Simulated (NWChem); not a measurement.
# PBE/6-31G(d,p) (spherical functions) run of C4H6 (1,3-butadiene)

What is the vertical ionisation energy of C4H6 (1,3-butadiene) at PBE/6-31G** (spherical functions)? 

The calculation is run with NWChem 7.3.0.

**What is known from experiment.**

Free 1,3-butadiene, $\mathrm{C_4H_6}$: reference values for the gas

Q: How long is the central C–C bond?
A: A compiled value for the s-trans conformer is $1.467$ Å [4]. Another compilation gives $1.47$ Å for this $sp^2$–$sp^2$ single bond [3], the same within rounding.

Q: What is the enthalpy of formation?
A: For the ideal gas at $298$ K, one reference work gives $108.8$ kJ/mol [1]. Another gives $112$ kJ/mol for the gas [2], an older figure that lies slightly above newer compilations. A calculation that goes through atomisation must first lower the static atomisation energy by the molecule's zero-point energy, roughly $2.3$ eV.

Q: How much heat does combustion release?
A: The compiled reaction enthalpy is $-2541.5$ kJ/mol for the gas burning to carbon dioxide and liquid water [7]. If the water is instead computed as vapour, the result is less negative by roughly $44$ kJ per mole of water, with three moles formed.

Q: What energy removes the first electron?
A: Compiled adiabatic ionisation energies from photoelectron spectroscopy are $9.06$, $9.07$ and $9.08$ eV, the first of them assigned to the $1b_g$ $\pi$ orbital [5]. They correspond to a cation relaxed to its own geometry, not to a vertical transition.

Q: Does the molecule bind an extra electron?
A: No. The compiled electron affinity is $-0.65$ eV, and the anion is unbound [6]. A bound-state calculation with very diffuse functions may therefore drift towards the neutral molecule plus a free electron.

Sources

[1] a printed reference work, on hydrocarbon photochemistry in outer planet atmospheres
[2] a printed reference work, on standard thermodynamic data of inorganic and organic substances
[3] a printed reference work, on stability and bond lengths of conjugated dienes
[4] a printed reference work, on semiempirical molecular orbital calculations of molecular geometries
[5] a printed reference work, on photoelectron ionization energies of small organic molecules
[6] a printed reference work, on ionization energies and electron affinities of organic molecules
[7] a printed reference work, on combustion and vaporisation enthalpies of simple compounds

This is context; the session makes no direct comparison.

### Step 1. The structure to begin with

C4H6: 10 atoms, total charge 0, spin state singlet. SMILES: `C=CC=C`. The shape is that of a PBE0-D4/def2-TZVP optimisation. This is one conformer, not always the lowest.

Bond lengths: C1–C2 1.332 Å, C2–C3 1.449 Å, C3–C4 1.332 Å, C1–H5 1.085 Å, C1–H6 1.083 Å, C2–H7 1.088 Å, C3–H8 1.088 Å, C4–H9 1.085 Å, C4–H10 1.083 Å. Some angles: C1–C2–C3 124.1°, C2–C3–C4 124.1°, C1–C2–H7 119.5°, C3–C2–H7 116.4°, C2–C1–H5 121.2°, C2–C1–H6 121.7°, C2–C3–H8 116.4°, C4–C3–H8 119.5°, C3–C4–H9 121.2°, C3–C4–H10 121.7°.

### Step 2. The energy at PBE/6-31G(d,p) (spherical functions)

struct.nw

```
start struct
memory total 2200 mb

geometry noautosym nocenter noautoz
  C    -1.238700    0.817200   -1.071400
  C    -0.552400    0.453400    0.010700
  C     0.569100   -0.463500   -0.010200
  C     1.255300   -0.827500    1.072000
  H    -0.984700    0.433100   -2.054200
  H    -2.072000    1.506400   -1.011400
  H    -0.830800    0.855200    0.982800
  H     0.847600   -0.865200   -0.982300
  H     1.001000   -0.443600    2.054900
  H     2.088600   -1.516600    1.012000
end

basis "ao basis" spherical bse
  * library 6-31G**
end

dft
  xc xpbe96 cpbe96
  mult 1
  grid fine
  convergence energy 1e-08
  iterations 100
  mulliken
  noprint "final vectors analysis"
end

task dft
```

The run is started by

```console
$ nwchem struct.nw > struct.out
```

Output:

```text
[...]
          Wavefunction type:  closed shell.
          No. of atoms     :    10
          No. of electrons :    30
[...]
          Charge           :     0
          Spin multiplicity:     1
[...]
          AO basis - number of functions:    86
[...]
              XC Information
              --------------
          PerdewBurkeErnzerhof Exchange Functional  1.000
            Perdew 1991 LDA Correlation Functional  1.000 local
           PerdewBurkeErnz. Correlation Functional  1.000 non-local
[...]
 d= 0,ls=0.0,diis     1   -155.7381630747 -2.60D+02  6.19D-03  3.38D-01     2.3
[...]
 d= 0,ls=0.0,diis     8   -155.7716067391  1.19D-09  1.50D-06  2.97D-08    15.0
         Total DFT energy =     -155.771606739127
      One electron energy =     -414.364793517607
           Coulomb energy =      178.147695894807
    Exchange-Corr. energy =      -23.695521688112
 Nuclear repulsion energy =      104.141012571784
[...]
      Total Density - Mulliken Population Analysis
     ---------------------------------------------
    Atom       Charge   Shell Charges
 -----------   ------   -------------------------------------------------------
    1 C    6     6.28   2.00  0.68  2.06  0.57  0.95  0.02
    2 C    6     6.04   2.00  0.69  2.07  0.48  0.77  0.03
    3 C    6     6.04   2.00  0.69  2.07  0.48  0.77  0.03
    4 C    6     6.28   2.00  0.68  2.06  0.57  0.95  0.02
    5 H    1     0.89   0.53  0.35  0.01
    6 H    1     0.89   0.53  0.35  0.01
    7 H    1     0.91   0.53  0.36  0.01
    8 H    1     0.91   0.53  0.36  0.01
    9 H    1     0.89   0.53  0.35  0.01
   10 H    1     0.89   0.53  0.35  0.01
[...]
```

It took 16 s on 1 thread of Intel Xeon Platinum 8259CL at 2.50GHz (Skylake/Cascade Lake), shared host; peak memory 0.12 GiB.

### Step 3. The doublet cation

calc.nw

```
start calc
title "C4H6 energy"
memory total 2200 mb
charge 1

geometry units bohr noautosym nocenter noautoz
  C   -2.34080375   1.54428419  -2.02465257
  C   -1.04388471   0.85680182   0.02022007
  C    1.07544314  -0.87588806  -0.01927521
  C    2.37217320  -1.56374837   2.02578641
  H   -1.86081331   0.81844038  -3.88187541
  H   -3.91551253   2.84668343  -1.91126900
  H   -1.56998446   1.61609378   1.85722284
  H    1.60173186  -1.63499104  -1.85627797
  H    1.89161585  -0.83828251   3.88319821
  H    3.94688198  -2.86595864   1.91240284
end

basis spherical bse
  * library 6-31G**
end

dft
  xc xpbe96 cpbe96
  mult 2
  grid fine
  convergence energy 1e-08
  maxiter 100
  mulliken
  print low
end

task dft energy
```

The run is started by

```console
$ nwchem calc.nw > calc.out
```

Output:

```text
[...]
 d= 0,ls=0.0,diis     1   -155.3992513413 -2.60D+02  5.35D-03  1.43D-01     3.4
[...]
 d= 0,ls=0.0,diis    10   -155.4522134912 -4.51D-09  1.13D-06  4.80D-08    29.2
[...]
         Total DFT energy =     -155.452213491159
      One electron energy =     -406.774989996513
           Coulomb energy =      170.577135582726
    Exchange-Corr. energy =      -23.395364148938
 Nuclear repulsion energy =      104.141005071566
[...]
      Total Density - Mulliken Population Analysis
     ---------------------------------------------
    Atom       Charge   Shell Charges
 -----------   ------   -------------------------------------------------------
    1 C    6     6.14   2.00  0.72  2.00  0.62  0.78  0.03
    2 C    6     6.01   2.00  0.71  2.05  0.50  0.72  0.03
    3 C    6     6.01   2.00  0.71  2.05  0.50  0.72  0.03
    4 C    6     6.14   2.00  0.72  2.00  0.62  0.78  0.03
    5 H    1     0.78   0.52  0.25  0.01
    6 H    1     0.77   0.52  0.24  0.01
    7 H    1     0.80   0.52  0.26  0.01
    8 H    1     0.80   0.52  0.26  0.01
    9 H    1     0.78   0.52  0.25  0.01
   10 H    1     0.77   0.52  0.24  0.01
[...]
      <S2> =      0.7571 (Exact =     0.7500)
[...]
```

Run time: 30 s. Hardware: 1 thread of Intel Xeon Platinum 8259CL at 2.50GHz (Skylake/Cascade Lake), shared host; peak memory 0.12 GiB.

### Step 4. Results

At PBE/6-31G** (spherical functions):

| quantity | value |
| --- | --- |
| singlet C4H6: total energy | -155.77161 Eh |
| singlet C4H6: dipole moment | 0.00 D |
| doublet cation: total energy | -155.45221 Eh |
| doublet cation: ⟨S²⟩ | 0.757 |
| vertical ionisation energy (to the doublet cation) | 8.691 eV |

In words: Removing an electron at fixed nuclei costs 8.69 eV (200 kcal/mol). Mulliken charges (doublet cation) run from -0.14 on C1 to +0.23 on H6; they depend strongly on the basis.
